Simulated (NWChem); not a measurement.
# KI (Potassium Iodide): levels of theory compared

We compute a comparison of 6 runs (HF/STO-3G, BLYP/6-311G**, PBE0/def2-SVP, TPSSh/def2-TZVP, MP2/def2-TZVPPD, CCSD/def2-TZVPPD) of KI (Potassium Iodide). 

Program for the calculation: NWChem 7.3.0.

**Experimental background.**

The equilibrium K–I distance is 5.7596 a₀ (about 3.0 Å) in a reference compilation [2]; as an equilibrium value, it compares directly with the minimum of a calculated potential curve. Other compiled values are a dipole moment of 10.82 D [3] and an electron affinity of 0.728 ± 0.01 eV [1].

The compiled bond energy is 326 kJ/mol [5]. Spin-orbit coupling lowers the ground level of the free iodine atom by about 0.3 eV, so a calculation that omits it overestimates the energy of dissociation into neutral atoms by about 30 kJ/mol. The enthalpy of formation of the gas from the elements at 298 K is −29.8 kcal/mol, an older compiled value [6].

For dissociation into K⁺ and I⁻, two compiled well depths disagree: 4.601 eV [4] and 0.1622 a.u., or about 4.4 eV [2]. The first is preferable, because the bond energy above, combined with the ionisation energy of potassium and the electron affinity of iodine, leads to about 4.7 eV. The second is an old value, a few percent too low.

Two further values are doubtful. The appearance potential of KI⁺ from the vapour, 8.2 ± 0.3 eV [7], lies about 1 eV above later ionisation energies. The ¹²⁷I quadrupole coupling, 60 MHz in magnitude [8], is an old, rough figure and probably too small.

Sources

[1] a printed reference work, on electron affinities of molecules and radicals
[2] a printed reference work, on semiempirical potential curves for alkali halide diatomics
[3] a printed reference work, on molecular shape, bond polarity and dipole moments
[4] a printed reference work, on ionic bond model for alkali halide molecules
[5] a printed reference work, on melting points, boiling points and bond dissociation energies
[6] a printed reference work, on thermodynamic tables of gaseous halides and elements
[7] a printed reference work, on appearance potentials of alkali halide vapours
[8] a printed reference work, on nuclear quadrupole coupling in diatomic halides

The runs below aren't set against these values.

### 1 The structure to begin with

KI: 2 atoms, total charge 0, spin state singlet. SMILES: `[K][I]`. Geometry: the measured bond length.

Bond lengths: K1–I2 3.048 Å.

### 2 Energy and forces at HF/STO-3G (run 1)

run.py reads:

```python
from ase import Atoms
from ase.calculators.nwchem import NWChem

atoms = Atoms('KI', positions=[
    [0.000000, 0.000000, 0.000000],
    [0.000000, 0.000000, 3.047844],
])

calc = NWChem(
    label='calc',
    theory='scf',
    memory='2200 mb',
    basis='STO-3G',
    basispar='spherical bse',
    scf={'nopen': '0', 'rhf': None, 'thresh': '1e-08', 'maxiter': '80'},
)
atoms.calc = calc

forces = atoms.get_forces()
print("Total energy (eV):", round(atoms.get_potential_energy(), 6))
print("forces (eV/A):")
for s, f in zip(atoms.symbols, forces):
    print(f"{s:2s} {f[0]:10.5f} {f[1]:10.5f} {f[2]:10.5f}")
print("dipole (e A):", atoms.get_dipole_moment().round(4))
```

Launch:

```console
$ export ASE_NWCHEM_COMMAND="nwchem PREFIX.nwi > PREFIX.nwo"
$ python run.py
```

Output:

```text
Total energy (eV): -202557.683818
forces (eV/A):
K     0.00000    0.00000    0.25428
I    -0.00000   -0.00000   -0.25428
dipole (e A): [-0.      0.     -2.1108]
```

The calculator wrote calc.nwi:

```
title "calc"

permanent_dir calc

scratch_dir calc

start calc

geometry units angstrom nocenter noautosym noautoz
  K  0.0000000000000000e+00 0.0000000000000000e+00 0.0000000000000000e+00
  I  0.0000000000000000e+00 0.0000000000000000e+00 3.0478440000000000e+00
end

memory 2200 mb

basis spherical bse noprint
   * library STO-3G
end

scf
  nopen 0
  rhf
  thresh 1e-08
  maxiter 80
end

task scf gradient
```

calc.nwo, shortened:

```text
[...]
      One-electron energy = -10616.739612556361
[... 1 line left out ...]
 Nuclear repulsion energy =    174.838833530422
[... 48 lines left out ...]
                       ROHF Final Molecular Orbital Analysis
[... 118 lines left out ...]
       Multipole analysis of the density wrt the origin
[...]
  wavefunction    =   RHF
                         RHF ENERGY GRADIENTS
    atom               coordinates                        gradient
                 x          y          z           x          y          z
   1 K       0.000000   0.000000   0.000000   -0.000000  -0.000000  -0.004945
   2 I       0.000000   0.000000   5.759590    0.000000   0.000000   0.004945
[...]
```

Run time: 3.3 s. Hardware: 1 thread of AMD EPYC 9R45 (Zen 5), shared host; peak memory 0.1 GiB.

### 3 Energy and gradient at BLYP/6-311G(d,p) (run 2)

work.nw reads:

```
start work
memory 2200 mb

geometry noautosym nocenter noautoz
   K     0.000000    0.000000    0.000000
   I     0.000000    0.000000    3.047844
end

basis spherical bse
   * library 6-311G**
end

dft
   xc becke88 lyp
   grid fine
   convergence energy 1e-08
   maxiter 100
   mulliken
   print low
end

task dft gradient
```

Launch:

```console
$ nwchem work.nw > work.out
```

Output:

```text
[...]
 d= 0,ls=0.0,diis     1  -7519.4751107211 -7.69D+03  1.60D-02  1.07D+01     0.7
[...]
 d= 0,ls=0.0,diis    10  -7519.5368709950 -4.18D-09  2.20D-07  7.15D-10     4.6
         Total DFT energy =    -7519.536870995046
      One electron energy =   -10687.558148097329
           Coulomb energy =     3203.253895714076
    Exchange-Corr. energy =     -210.071452142217
 Nuclear repulsion energy =      174.838833530422
[...]
      Total Density - Mulliken Population Analysis
     ---------------------------------------------
    Atom       Charge   Shell Charges
 -----------   ------   -------------------------------------------------------
    1 K   19    18.30   0.71  1.26  0.98  1.00  0.95  1.09  0.20 -0.05  0.30  5.54  1.30  3.01  1.81  0.11  0.01  0.01  0.07
    2 I   53    53.70   0.94  1.00  1.04  0.94  0.92  1.09  0.99  1.07  1.37  0.64  5.02  1.21  3.33  2.38  3.01  2.93  1.18  2.65  2.00  6.22  3.85  4.86  4.83  0.25
[...]
                         DFT ENERGY GRADIENTS
    atom               coordinates                        gradient
                 x          y          z           x          y          z
   1 K       0.000000   0.000000   0.000000   -0.000000  -0.000000   0.003761
   2 I       0.000000   0.000000   5.759590    0.000000   0.000000  -0.003761
 Task  times  cpu:        7.2s     wall:        7.2s
 Total times  cpu:        7.2s     wall:        7.2s
```

It took 7.8 s on 1 thread of AMD EPYC 9R45 (Zen 5), shared host; peak memory 0.12 GiB.

### 4 Energy and forces at PBE0/def2-SVP (core potential) (run 3)

run.py reads:

```python
from ase import Atoms
from ase.calculators.nwchem import NWChem

system = Atoms(['K', 'I'], positions=[
    [0.000000, 0.000000, 0.000000],
    [0.000000, 0.000000, 3.047844],
])

calc = NWChem(
    label='ik',
    theory='dft',
    memory='2200 mb',
    basis='def2-SVP',
    basispar='spherical bse',
    dft={'xc': 'pbe0', 'mult': '1', 'grid': 'xfine', 'convergence': 'energy 1e-08', 'iterations': '100', 'mulliken': None},
    **{'ecp bse': {'I library': 'def2-SVP'}},
)
system.calc = calc

forces = system.get_forces()
print("Total energy (eV):", round(system.get_potential_energy(), 6))
print("forces (eV/A):")
for s, f in zip(system.symbols, forces):
    print(f"{s:2s} {f[0]:10.5f} {f[1]:10.5f} {f[2]:10.5f}")
print("dipole (e A):", system.get_dipole_moment().round(4))
```

Launch:

```console
$ export ASE_NWCHEM_COMMAND="nwchem PREFIX.nwi > PREFIX.nwo"
$ python run.py
```

Output:

```text
Total energy (eV): -24421.410166
forces (eV/A):
K    -0.00000    0.00000   -0.08767
I     0.00000   -0.00000    0.08767
dipole (e A): [ 0.     -0.     -2.2899]
```

The calculator wrote ik.nwi:

```
title "ik"

permanent_dir ik

scratch_dir ik

start ik

geometry units angstrom nocenter noautosym noautoz
  K  0.0000000000000000e+00 0.0000000000000000e+00 0.0000000000000000e+00
  I  0.0000000000000000e+00 0.0000000000000000e+00 3.0478440000000000e+00
end

memory 2200 mb

basis spherical bse noprint
   * library def2-SVP
end

dft
  xc pbe0
  mult 1
  grid xfine
  convergence energy 1e-08
  iterations 100
  mulliken
end
ecp bse
  I library def2-SVP
end

task dft gradient
```

ik.nwo, shortened:

```text
[...]
         Total DFT energy =     -897.470277478456
[...]
  wavefunction    = closed shell
                         DFT ENERGY GRADIENTS
    atom               coordinates                        gradient
                 x          y          z           x          y          z
   1 K       0.000000   0.000000   0.000000    0.000000  -0.000000   0.001705
   2 I       0.000000   0.000000   5.759590   -0.000000   0.000000  -0.001705
[...]
```

It took 5.1 s on 1 thread of AMD EPYC 9R45 (Zen 5), shared host; peak memory 0.12 GiB.

Runs 4 to 5 aren't shown in full; the table further down has their settings and results.

### 5 A single-point energy at CCSD/def2-TZVPPD (core potential) (run 6)

geom.nw reads:

```
start geom
memory stack 880 mb heap 220 mb global 1100 mb

geometry noautosym nocenter noautoz
   K     0.000000    0.000000    0.000000
   I     0.000000    0.000000    3.047844
end

basis spherical bse
   * library def2-TZVPPD
end

ecp bse
   I library def2-TZVPPD
end

scf
   nopen 0
   rhf
   thresh 1e-08
   maxiter 80
end

ccsd
   freeze core 9
   maxiter 60
end

task ccsd energy
```

Launch:

```console
$ nwchem geom.nw > geom.out
```

Output:

```text
[...]
  functions       =    95
[...]
  wavefunction    = RHF
[...]
         Total SCF energy =   -895.908313394360
      One-electron energy =  -1508.987685504488
      Two-electron energy =    530.608224218419
 Nuclear repulsion energy =     82.471147891709
        Time for solution =     13.0s
[...]
 Total MP2 energy:           -896.568592907658854
[...]
             energy      energy      error      ampl     ampl      Block
                                                time     time      time
[...]
 Total CCSD energy:           -896.551377173300466
[...]
```

Run time: 75 s. Hardware: 1 thread of AMD EPYC 9R45 (Zen 5), shared host; peak memory 0.26 GiB.

### 6 Overview of the runs

| run | level | iteration cap | module | energy (Eh) | dipole moment (D) | largest force (eV/Å) | wall time |
| --- | --- | --- | --- | --- | --- | --- | --- |
| 1 | HF/STO-3G | 80 | scf | -7443.857642 | 10.14 | 0.254 | 3.3 s |
| 2 | BLYP/6-311G** | 100 | dft | -7519.536871 | – | 0.193 | 7.8 s |
| 3 | PBE0/def2-SVP (core potential) | 100 | dft | -897.470277 | 11.00 | 0.088 | 5.1 s |
| 4 | TPSSh/def2-TZVP (core potential) | 100 | dft | -897.639121 | 10.90 | 0.126 | 14 s |
| 5 | MP2/def2-TZVPPD (core potential) | 80 | mp2 | -896.568593 | 11.34 | 0.156 | 36 s |
| 6 | CCSD/def2-TZVPPD (core potential) | 80 | ccsd | -896.551377 | – | – | 75 s |

### 7 What came out

```
                                          quantity          value
                               run 6: total energy  -896.55138 Eh
        run 6: HOMO energy (Hartree–Fock orbitals)       -7.82 eV
        run 6: LUMO energy (Hartree–Fock orbitals)       -0.45 eV
      run 6: HOMO–LUMO gap (Hartree–Fock orbitals)        7.37 eV
run 6: correlation energy (9 core orbitals frozen)     -643.1 mEh
```

In words: Over runs 1, 3, 4, 5 the dipole moment (its size) runs from 10.14 D (HF/STO-3G) to 11.34 D (MP2/def2-TZVPPD). The two ends differ in method and basis and core potential. Totals of different functionals can't be ranked against each other. Some runs of one species differ in core potentials or relativity; totals across that change don't compare. In run 1 the basis is minimal, so the values are rough. In runs 1, 2 relativity is left out where basis or elements ask for it. All runs together took 2.4 min, the longest 75 s.
